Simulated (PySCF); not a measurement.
**GeO (SMILES [O]=[Ge]): SVWN5/STO-3G**

What is the vertical ionisation energy of GeO at SVWN5/STO-3G? Input form: a Python script.

Program for the calculation: PySCF 2.14.0.

13 further runs of the same task are left out: 6 that didn't finish, 7 set aside as unsound or not needed.

**What is known from experiment.**

Germanium monoxide is a closed-shell diatomic with ten valence electrons, isovalent with CO and SiO, and it has a short, strong and polar multiple bond.

The equilibrium Ge–O distance in the X ¹Σ⁺ ground state, compiled from spectroscopy, is 1.625 Å [2]. Two other reference works give 1.651 Å [3] and 1.650 Å [4] for the gaseous molecule. These are old values, too long by about 0.03 Å, and the shorter distance is the one to set beside a computed equilibrium geometry.

The harmonic wavenumber ωₑ of the ground state is 986.49 cm⁻¹, also a compiled spectroscopic value [2]. The observed stretching fundamental of ⁷⁴Ge¹⁶O in an inert gas matrix is 973 cm⁻¹ [5]. The two are different quantities: anharmonicity lowers the fundamental by roughly 9 cm⁻¹, and the matrix can shift it further. A harmonic calculation therefore belongs beside ωₑ.

For the strength of the bond, reference works give 669 kJ/mol [6] and, in an older compilation, a dissociation energy of 6.89 eV [7]; on a common scale they differ by about 4 kJ/mol. Both are somewhat higher than the later accepted value of roughly 660 kJ/mol. The polarity of the bond appears in a total dipole moment of 3.282 D for the gaseous molecule [1].

The compiled standard entropy of the gas, 219.91 J/(mol K) [8], is an old value, lower than later tables by about 4 J/(mol K).

Sources

[1] a printed reference work, on electric dipole moments of small molecules
[2] a printed reference work, on spectroscopic constants of ground-state diatomic molecules
[3] a printed reference work, on bond energies and lengths of gaseous monoxides
[4] a printed reference work, on bond properties of heteronuclear diatomic molecules
[5] a printed reference work, on vibrational frequencies of diatomic molecules and radicals
[6] a printed reference work, on melting points, boiling points and bond dissociation energies
[7] a printed reference work, on electron affinities and diatomic molecule dissociation energies
[8] a printed reference work, on germanium electrode potentials and thermodynamic data

This is context; the session makes no direct comparison.

## 1. The system as given

The species is GeO (2 atoms), meant as a singlet with charge 0. SMILES: `[O]=[Ge]`. The shape comes from GFN2-xTB, which is rough for such elements, and wasn't checked as a minimum.

Bond lengths: O1–Ge2 1.576 Å.

## 2. A single-point energy at SVWN5/STO-3G

Contents of run.py:

```python
# GeO
from pyscf import gto, dft

mol = gto.M(
    atom=[
    ('O', (0.000000, 0.000000, 0.000000)),
    ('Ge', (0.000000, 0.000000, 1.576490)),
],
    max_memory=1860,
    basis='sto-3g',
    verbose=3,
)

mf = dft.RKS(mol)
mf.xc = 'svwn'
mf.conv_tol = 1e-10
mf.grids.level = 5
mf.kernel()
if not mf.converged:
    mf = mf.newton().run(mf.mo_coeff, mf.mo_occ)

energy = mf.e_tot
print('E(%s) = %.9f' % ('SVWN5', energy))
```

Run with:

```console
$ OMP_NUM_THREADS=1 python run.py
```

Output:

```text
converged SCF energy = -2123.33253494344
E(SVWN5) = -2123.332534943
```

Wall time 1.1 s (1 thread of Intel Xeon Platinum 8488C (Sapphire Rapids), shared host); peak memory 0.14 GiB.

## 3. The doublet cation

Contents of start.xyz:

```xyz
2
GeO
O      0.000000     0.000000     0.000000
Ge     0.000000     0.000000     1.576490
```

Contents of input.py:

```python
from pyscf import gto, dft

mol = gto.M(
    atom='start.xyz',
    verbose=3,
    charge=1,
    spin=1,
    basis='sto-3g',
    max_memory=1860,
)

mf = dft.UKS(mol)
mf.xc = 'svwn'
mf.conv_tol = 1e-10
mf.grids.level = 5
mf.kernel()
if not mf.converged:
    mf = mf.newton().run(mf.mo_coeff, mf.mo_occ)

energy = mf.e_tot
print('Final energy', energy)
```

Run with:

```console
$ OMP_NUM_THREADS=1 python input.py
```

Output:

```text
converged SCF energy = -2123.04285889262  <S^2> = 0.75145845  2S+1 = 2.0014579
Final energy -2123.0428588926243
```

Run time: 1.5 s. Hardware: 1 thread of Intel Xeon Platinum 8488C (Sapphire Rapids), shared host; peak memory 0.14 GiB.

## 4. What came out

Level: SVWN5/STO-3G.

| quantity | value |
| --- | --- |
| singlet GeO: total energy | -2123.33253 Eh |
| singlet GeO: dipole moment | 0.39 D |
| singlet GeO: HOMO energy | -1.72 eV |
| singlet GeO: LUMO energy | 0.94 eV |
| singlet GeO: HOMO–LUMO gap | 2.66 eV |
| doublet cation: total energy | -2123.04286 Eh |
| doublet cation: HOMO energy (highest over α and β) | -14.30 eV |
| doublet cation: LUMO energy (lowest over α and β) | -13.24 eV |
| doublet cation: ⟨S²⟩ | 0.751 |
| vertical ionisation energy (to the doublet cation) | 7.882 eV |

**Reading.** Removing an electron at fixed nuclei costs 7.88 eV (761 kJ/mol). The negative HOMO energy of the first species, 1.72 eV, lies 6.16 eV below that difference. In a minimal basis such a difference can be off by several eV, whatever the method.
